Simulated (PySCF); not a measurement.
# SiH3Br (SMILES [SiH3]Br) at 5 levels

We compute a comparison of 5 runs (HF/3-21G, CAM-B3LYP/def2-TZVP, M06-L/def2-TZVP, PBE0/def2-TZVP, wB97M-V/def2-TZVP) of SiH3Br. The job is set up through a Python script.

The results are computed with PySCF 2.14.0.

1 further run of the same task is left out (set aside as unsound or not needed).

**What is known from experiment.**

All values here refer to gaseous SiH₃Br and are taken from reference compilations.

Microwave spectroscopy gives the Si–Br bond length. One compilation lists 2.210 Å [4]; another lists 2.209 Å [3], an old value that is labelled as an equilibrium length but is probably an effective one. An effective length includes zero-point motion and would normally exceed the minimum-energy distance by a few thousandths of an ångström, more than the difference between the two entries.

Four of the molecule's six fundamentals, all from vibrational spectroscopy, are given here. The two Si–H stretches nearly coincide, with the symmetric ν₁ (a₁) at 2200 cm⁻¹ and the degenerate ν₄ (e) at 2196 cm⁻¹ [2]. The symmetric SiH₃ deformation ν₂ (a₁) lies at 930 cm⁻¹, and the Si–Br stretch ν₃ (a₁) at 430 cm⁻¹ [2]. These are observed transitions, not harmonic frequencies. Anharmonicity matters most for the Si–H stretches, whose harmonic wavenumbers lie higher by roughly 80 cm⁻¹, far more than the separation of ν₁ and ν₄.

Gas-phase measurement of the electric dipole moment gives a total of 1.33 ± 0.03 D [1].

Photoelectron spectroscopy of the gas gives a Si 2p binding energy of 108.0 eV [5], quoted as one energy for the 2p level as a whole.

Sources

[1] a printed reference work, on gas-phase electric dipole moments of inorganic molecules
[2] a printed reference work, on vibrational frequencies of small polyatomic molecules
[3] a printed reference work, on microwave rotational spectra and molecular bond lengths
[4] a printed reference work, on gas-phase molecular structures of inorganic molecules
[5] a printed reference work, on core-level binding energies from photoelectron spectroscopy

This is context; the session makes no direct comparison.

### Step 1. Starting point

SiH3Br: 5 atoms, total charge 0, spin state singlet. SMILES: `[SiH3]Br`. The shape is that of a PBE0-D4/def2-TZVP optimisation.

Bond lengths: Si1–Br2 2.219 Å, Si1–H3 1.481 Å, Si1–H4 1.481 Å, Si1–H5 1.481 Å. Angles: Br2–Si1–H3 108.4°, Br2–Si1–H4 108.4°, Br2–Si1–H5 108.4°, H3–Si1–H4 110.5°, H3–Si1–H5 110.5°, H4–Si1–H5 110.5°.

### Step 2. The energy at HF/3-21G (run 1)

job.py

```python
from pyscf import gto, scf

mol = gto.M(
    atom='''
Si      -0.147420       0.056100      -0.043220
Br       1.853020      -0.705130       0.543250
H       -1.064550      -0.105170       1.107850
H       -0.625550      -0.731350      -1.202270
H       -0.015510       1.485560      -0.405610
''',
    verbose=3,
    max_memory=1860,
    spin=0,
    basis='3-21g',
)

mf = scf.RHF(mol)
mf.conv_tol = 1e-10
mf.kernel()
if not mf.converged:
    mf = mf.newton().run(mf.mo_coeff, mf.mo_occ)

e_final = mf.e_tot
print('E(%s) = %.9f' % ('HF', e_final))
```

Started as:

```sh
OMP_NUM_THREADS=1 python job.py
```

Standard output:

```text
converged SCF energy = -2849.19724790502
E(HF) = -2849.197247905
```

It took 0.56 s on 1 thread of Arm Neoverse V2, shared host; peak memory 0.1 GiB.

### Step 3. A single-point energy at CAM-B3LYP/def2-TZVP (run 2)

calc.py

```python
from pyscf import gto, dft

mol = gto.M(
    atom='''
Si    -0.278583     0.106014    -0.081674
Br     3.501700    -1.332503     1.026594
H     -2.011708    -0.198742     2.093533
H     -1.182118    -1.382051    -2.271961
H     -0.029310     2.807302    -0.766492
''',
    unit='bohr',
    max_memory=1860,
    verbose=4,
    basis='def2-tzvp',
)

mf = dft.RKS(mol, xc='cam-b3lyp')
mf.grids.level = 5
mf.conv_tol = 1e-10
mf.kernel()
if not mf.converged:
    mf = mf.newton().run(mf.mo_coeff, mf.mo_occ)

e_final = mf.e_tot
print('E = %.10f Eh' % e_final)
```

Started as:

```sh
OMP_NUM_THREADS=1 python calc.py
```

Standard output:

```text
PySCF version 2.14.0

[... 71 lines left out ...]
converged SCF energy = -2865.62547466463
E = -2865.6254746646 Eh
```

It took 22 s on 1 thread of Arm Neoverse V2, shared host; peak memory 0.53 GiB.

Runs 3 to 4 aren't shown in full; the table further down has their settings and results.

### Step 4. The energy at wB97M-V/def2-TZVP (run 5)

job.py

```python
from pyscf import gto, dft

mol = gto.M(
    atom=[
    ('Si', (-0.147420, 0.056100, -0.043220)),
    ('Br', (1.853020, -0.705130, 0.543250)),
    ('H', (-1.064550, -0.105170, 1.107850)),
    ('H', (-0.625550, -0.731350, -1.202270)),
    ('H', (-0.015510, 1.485560, -0.405610)),
],
    basis='def2-tzvp',
    max_memory=1860,
    verbose=4,
)

ks = dft.RKS(mol)
ks.xc = 'wb97m-v'
ks.conv_tol = 1e-10
ks.grids.level = 5
ks.nlcgrids.level = 1
ks.kernel()
if not ks.converged:
    ks = ks.newton().run(ks.mo_coeff, ks.mo_occ)

e_tot = ks.e_tot
print(f'total energy: {e_tot:.8f} hartree')
```

Started as:

```sh
OMP_NUM_THREADS=1 python job.py
```

Standard output:

```text
PySCF version 2.14.0

[... 83 lines left out ...]
converged SCF energy = -2865.31919912799
total energy: -2865.31919913 hartree
```

Wall time 53 s (1 thread of Arm Neoverse V2, shared host); peak memory 0.55 GiB.

### Step 5. All runs side by side

```tsv
run	level	integration grid	nlc grid	energy (Eh)	dipole moment (D)	HOMO energy (eV)	LUMO energy (eV)	wall time
1	HF/3-21G	–	–	-2849.197248	2.26	-11.11	3.03	0.56 s
2	CAM-B3LYP/def2-TZVP	5	–	-2865.625475	1.37	-9.80	0.66	22 s
3	M06-L/def2-TZVP	5	–	-2865.403914	1.15	-7.40	-0.53	26 s
4	PBE0/def2-TZVP	5	–	-2865.071659	1.30	-8.48	-0.35	12 s
5	wB97M-V/def2-TZVP	5	1	-2865.319199	1.31	-10.70	1.44	53 s
```

### Step 6. Results

| quantity | value |
| --- | --- |
| run 5: total energy | -2865.31920 Eh |
| run 5: dipole moment | 1.31 D |
| run 5: HOMO energy | -10.70 eV |
| run 5: LUMO energy | 1.44 eV |
| run 5: HOMO–LUMO gap | 12.13 eV |

What this shows: The dipole moment (its size) runs from 1.15 D (M06-L/def2-TZVP) to 2.26 D (HF/3-21G). The two ends differ in method and basis. The HOMO–LUMO gap runs from 6.88 eV (M06-L/def2-TZVP) to 14.13 eV (HF/3-21G). Totals of different functionals can't be ranked against each other. All runs together took 1.9 min, the longest 53 s.
